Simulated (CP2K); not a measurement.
# r2SCAN/aug-cc-pVTZ run of Li2 (lithium dimer)

What is the energy change on altering one bond length of Li2 (lithium dimer) at r2SCAN/aug-cc-pVTZ? 

The results are computed with CP2K 2026.2.

**Experimental background.**

Li₂ (dilithium), free molecule: measured properties

In its X ¹Σg⁺ ground state, gas-phase Li₂ is held together by a single long, weak σ bond formed mainly from the two 2s electrons, and the values that follow, all from reference works, describe that bond and the response of its electrons.

The equilibrium bond length is given as 2.673 Å [10], 2.672 Å [7] and 2.67 Å [9], from spectroscopy. The rotational constant Bₑ is 0.6726 cm⁻¹ [10] or 0.672 cm⁻¹ [9], and a further work gives B as 0.67 cm⁻¹ [11]. Taken with the bond length, these constants correspond to ⁷Li₂; for ⁶Li₂ the same bond length would give a Bₑ about 17% larger.

The harmonic stretching wavenumber is 351.4 cm⁻¹ [9] or, rounded, 351 cm⁻¹ [8]. The 351.3 cm⁻¹ given for the Li–Li stretch [7] is also the harmonic constant, not the observed fundamental, and matches these. The harmonic constant is the one to set beside a calculated harmonic frequency, with the mass of ⁷Li used for both atoms.

The weakness of the bond shows in its dissociation energy. Spectroscopic data give D₀, counted from the ground vibrational level, as 8342 cm⁻¹ [5], or about 100 kJ/mol. Another compiled value is 101.0 ± 1.2 kJ/mol [6], and a third, 105 kJ/mol [4], is somewhat above the usual D₀. For comparison with calculation, D₀ is the best defined of the three, but it already includes the zero-point energy: the depth of the potential well, Dₑ, is larger by about 2 kJ/mol.

Removing one electron from the dimer takes 5.1127 ± 0.0003 eV [2], in agreement with a compiled 5.11 eV [1]. A lower figure of 4.96 eV [3] is an old value, about 0.15 eV below the other two, and is not a sound reference.

The diffuse bonding electrons also make the molecule highly polarizable. The average static dipole polarizability is 34 × 10⁻²⁴ cm³ [12], an older value, to be compared with one third of the trace of the calculated tensor.

Sources

[1] a printed reference work, on ionic radii, ionisation potentials and electron affinities
[2] a printed reference work, on gas-phase ionization energies and ion heats of formation
[3] a printed reference work, on Hartree-Fock wave functions of diatomic molecules
[4] a printed reference work, on bond dissociation and ionization energies of small molecules
[5] a printed reference work, on spectroscopic constants of ground-state diatomic molecules
[6] a printed reference work, on dissociation energies of small intermetallic molecules
[7] a printed reference work, on molecular spectroscopy data for small molecules
[8] a printed reference work, on vibrational spectra of diatomic molecules
[9] a printed reference work, on molecular orbitals and spectroscopic parameters of dimers
[10] a printed reference work, on spectroscopic constants of diatomic molecules
[11] a printed reference work, on rotational energy levels and spectroscopy of linear molecules
[12] a printed reference work, on average electric dipole polarizabilities of molecules

This is context; the session makes no direct comparison.

**1. The molecule**

Li2 has 2 atoms, charge 0, and is taken as a singlet. As SMILES, `[Li][Li]`. Geometry: the measured bond length.

Bond lengths: Li1–Li2 2.673 Å.

**2. The energy at r2SCAN/aug-cc-pVTZ**

The input, molecule.xyz:

```xyz
2

Li     0.000000     0.000000     0.000000
Li     0.000000     0.000000     2.672900
```

The input, run.inp:

```
&GLOBAL
  PROJECT_NAME run
  RUN_TYPE ENERGY
  PRINT_LEVEL MEDIUM
&END GLOBAL

&FORCE_EVAL
  METHOD QUICKSTEP
  &DFT
    BASIS_SET_FILE_NAME ./aug_cc_pvtz.basis
    POTENTIAL_FILE_NAME POTENTIAL
    &QS
      METHOD GAPW
      EPS_DEFAULT 1.0E-10
    &END QS
    &MGRID
      CUTOFF 280
      REL_CUTOFF 50
      NGRIDS 4
    &END MGRID
    &POISSON
      PERIODIC NONE
      POISSON_SOLVER MULTIPOLE
    &END POISSON
    &SCF
      SCF_GUESS ATOMIC
      EPS_SCF 1.0E-06
      MAX_SCF 50
      &OT
        MINIMIZER CG
        PRECONDITIONER FULL_ALL
      &END OT
      &OUTER_SCF
        EPS_SCF 1.0E-06
        MAX_SCF 5
      &END OUTER_SCF
    &END SCF
    &XC
      &XC_FUNCTIONAL
        &MGGA_X_R2SCAN
        &END MGGA_X_R2SCAN
        &MGGA_C_R2SCAN
        &END MGGA_C_R2SCAN
      &END XC_FUNCTIONAL
    &END XC
    &PRINT
      &MOMENTS
        PERIODIC F
        REFERENCE COM
        MAX_MOMENT 1
      &END MOMENTS
      &MO_CUBES
        NLUMO 3
        NHOMO -1
        WRITE_CUBE F
      &END MO_CUBES
      &LOWDIN ON
      &END LOWDIN
      &HIRSHFELD OFF
      &END HIRSHFELD
    &END PRINT
  &END DFT
  &SUBSYS
    &CELL
      ABC 11 11 13.7
      PERIODIC NONE
    &END CELL
    &TOPOLOGY
      COORD_FILE_NAME molecule.xyz
      COORD_FILE_FORMAT XYZ
      &CENTER_COORDINATES
      &END CENTER_COORDINATES
    &END TOPOLOGY
    &KIND Li
      BASIS_SET aug-cc-pVTZ
      POTENTIAL ALL
      LEBEDEV_GRID 194
      RADIAL_GRID 100
    &END KIND
  &END SUBSYS
&END FORCE_EVAL
```

The run is started by

```sh
$ OMP_NUM_THREADS=1 cp2k.psmp run.inp > run.out
```

The program printed:

```text
CP2K| version string:                                       CP2K version 2026.2
[...]
 GLOBAL| Method name                                                        CP2K
[...]
 GLOBAL| Run type                                                         ENERGY
[...]
 DFT| Spin restricted Kohn-Sham (RKS) calculation                            RKS
 DFT| Multiplicity                                                             1
[...]
 DFT| Charge                                                                   0
[...]
 FUNCTIONAL| MGGA_X_R2SCAN:
[...]
 FUNCTIONAL| MGGA_C_R2SCAN:
[...]
 QS| Method:                                                                GAPW
[...]
 QS| Density cutoff [a.u.]:                                                140.0
[...]
 QS| Relative density cutoff [a.u.]:                                        25.0
[...]
                             - Atoms:                                          2
[...]
                             - Spherical basis functions:                     92
[...]
 Number of electrons:                                                          6
[...]
     1 OT CG       0.15E+00    2.3     0.10590785       -14.6419171998 -1.46E+01
[...]
    10 OT CG       0.24E+00    2.8     0.00000047       -14.9873812034 -6.36E-11
  *** SCF run converged in    10 steps ***
[...]
  Overlap energy of the core charge distribution:               0.00000000000000
  Self energy of the core charge distribution:                -12.69426562982452
  Core Hamiltonian energy:                                      0.47125344893129
  Hartree energy:                                               3.12980505772425
  Exchange-correlation energy:                                 -2.00836815238936
[...]
                     Mulliken Population Analysis
 #  Atom  Element  Kind  Atomic population                           Net charge
       1     Li       1          3.000009                             -0.000009
       2     Li       1          2.999991                              0.000009
 # Total charge                              6.000000                  0.000000
[...]
  Dipole moment [Debye]
    X= -0.7924746E-08 Y= -0.7924748E-08 Z= -0.6503230E-04  Total=      0.0000650
[...]
 HOMO - LUMO gap [eV] :    1.675794
 ENERGY| Total FORCE_EVAL ( QS ) energy [hartree]            -14.987381203419485
[...]
```

Wall time 43 s (1 thread of Arm Neoverse V1, shared host); peak memory 0.94 GiB.

**3. The distorted shape at the same level**

The input, molecule.xyz:

```xyz
2

Li     0.000000     0.000000    -3.207500
Li     0.000000     0.000000     2.672900
```

The input, molecule.inp:

```
&FORCE_EVAL
    METHOD QS
    &DFT
        BASIS_SET_FILE_NAME ./aug_cc_pvtz.basis
        POTENTIAL_FILE_NAME POTENTIAL
        &QS
            METHOD GAPW
            EPS_DEFAULT 1.0E-10
        &END QS
        ! real-space grids
        &MGRID
            CUTOFF 280
            REL_CUTOFF 50
            NGRIDS 4
        &END MGRID
        ! cluster boundary conditions
        &POISSON
            PERIODIC NONE
            POISSON_SOLVER MULTIPOLE
        &END POISSON
        ! self-consistent field
        &SCF
            SCF_GUESS ATOMIC
            EPS_SCF 1.0E-07
            MAX_SCF 100
            ADDED_MOS 3
            &DIAGONALIZATION
                ALGORITHM STANDARD
            &END DIAGONALIZATION
            &MIXING
                METHOD DIRECT_P_MIXING
                ALPHA 0.4
            &END MIXING
        &END SCF
        ! functional
        &XC
            &XC_FUNCTIONAL
                &MGGA_X_R2SCAN
                &END MGGA_X_R2SCAN
                &MGGA_C_R2SCAN
                &END MGGA_C_R2SCAN
            &END XC_FUNCTIONAL
        &END XC
        ! extra output
        &PRINT
            &MOMENTS
                PERIODIC F
                REFERENCE COM
                MAX_MOMENT 1
            &END MOMENTS
            &MO ON
                ENERGIES T
                OCCUPATION_NUMBERS T
                NDIGITS 6
                &EACH
                    QS_SCF 0
                &END EACH
                ADD_LAST NUMERIC
            &END MO
            &LOWDIN ON
            &END LOWDIN
            &HIRSHFELD OFF
            &END HIRSHFELD
        &END PRINT
    &END DFT
    &SUBSYS
        &CELL
            ABC 11 11 16.9
            PERIODIC NONE
        &END CELL
        &TOPOLOGY
            COORD_FILE_NAME molecule.xyz
            COORD_FILE_FORMAT XYZ
            &CENTER_COORDINATES
            &END CENTER_COORDINATES
        &END TOPOLOGY
        &KIND Li
            BASIS_SET aug-cc-pVTZ
            POTENTIAL ALL
            LEBEDEV_GRID 194
            RADIAL_GRID 100
        &END KIND
    &END SUBSYS
&END FORCE_EVAL
&GLOBAL
    PROJECT molecule
    RUN_TYPE ENERGY
    PRINT_LEVEL MEDIUM
&END GLOBAL
```

The run is started by

```sh
$ OMP_NUM_THREADS=1 cp2k.psmp -i molecule.inp -o molecule.out
```

The program printed:

```text
CP2K| version string:                                       CP2K version 2026.2
[...]
 GLOBAL| Method name                                                        CP2K
[...]
 GLOBAL| Run type                                                         ENERGY
[...]
 DFT| Spin restricted Kohn-Sham (RKS) calculation                            RKS
 DFT| Multiplicity                                                             1
[...]
 DFT| Charge                                                                   0
[...]
 FUNCTIONAL| MGGA_X_R2SCAN:
[...]
 FUNCTIONAL| MGGA_C_R2SCAN:
[...]
 QS| Method:                                                                GAPW
[...]
 QS| Density cutoff [a.u.]:                                                140.0
[...]
 QS| Relative density cutoff [a.u.]:                                        25.0
[...]
                             - Atoms:                                          2
[...]
                             - Spherical basis functions:                     92
[...]
 Number of electrons:                                                          6
[...]
     1 P_Mix/Diag. 0.40E+00    2.9     0.67497981       -14.9274620973 -1.49E+01
[...]
    14 DIIS/Diag.  0.11E-06    3.4     0.00000009       -14.9423366578  9.59E-14
  *** SCF run converged in    14 steps ***
[...]
  Overlap energy of the core charge distribution:               0.00000000000000
  Self energy of the core charge distribution:                -12.69426562982452
  Core Hamiltonian energy:                                      0.40507315152576
  Hartree energy:                                               3.17936619827140
  Exchange-correlation energy:                                 -1.94468725133417
[...]
                     Mulliken Population Analysis
 #  Atom  Element  Kind  Atomic population                           Net charge
       1     Li       1          3.000000                              0.000000
       2     Li       1          3.000000                             -0.000000
 # Total charge                              6.000000                 -0.000000
[...]
  Dipole moment [Debye]
    X=  0.1459179E-07 Y=  0.1459179E-07 Z= -0.4685316E-05  Total=      0.0000047
 ENERGY| Total FORCE_EVAL ( QS ) energy [hartree]            -14.942336657839872
[...]
```

Wall time 48 s (1 thread of Arm Neoverse V1, shared host); peak memory 1.1 GiB.

**4. Outcome**

Level: r2SCAN/aug-cc-pVTZ.

| quantity | value |
| --- | --- |
| first shape: total energy | -14.98738 Eh |
| first shape: dipole moment | 0.00 D |
| first shape: HOMO energy | -3.16 eV |
| first shape: LUMO energy | -1.49 eV |
| first shape: HOMO–LUMO gap | 1.68 eV |
| distorted shape: total energy | -14.94234 Eh |
| distorted shape: dipole moment | 0.00 D |
| distorted shape: HOMO energy | -2.89 eV |
| distorted shape: LUMO energy | -2.59 eV |
| distorted shape: HOMO–LUMO gap | 0.30 eV |
| energy change with the Li1–Li2 bond stretched from 2.673 to 5.880 Å | 1.226 eV |

One bond (distorted shape) is far stretched, which a spin-restricted single reference describes badly; a broken-symmetry solution may lie lower. With the Li1–Li2 bond stretched from 2.673 to 5.880 Å the energy rises by 1.23 eV (28 kcal/mol). The first shape isn't relaxed at this level, so the change isn't measured from a minimum. A restricted reference can't describe the breaking bond well at this length.
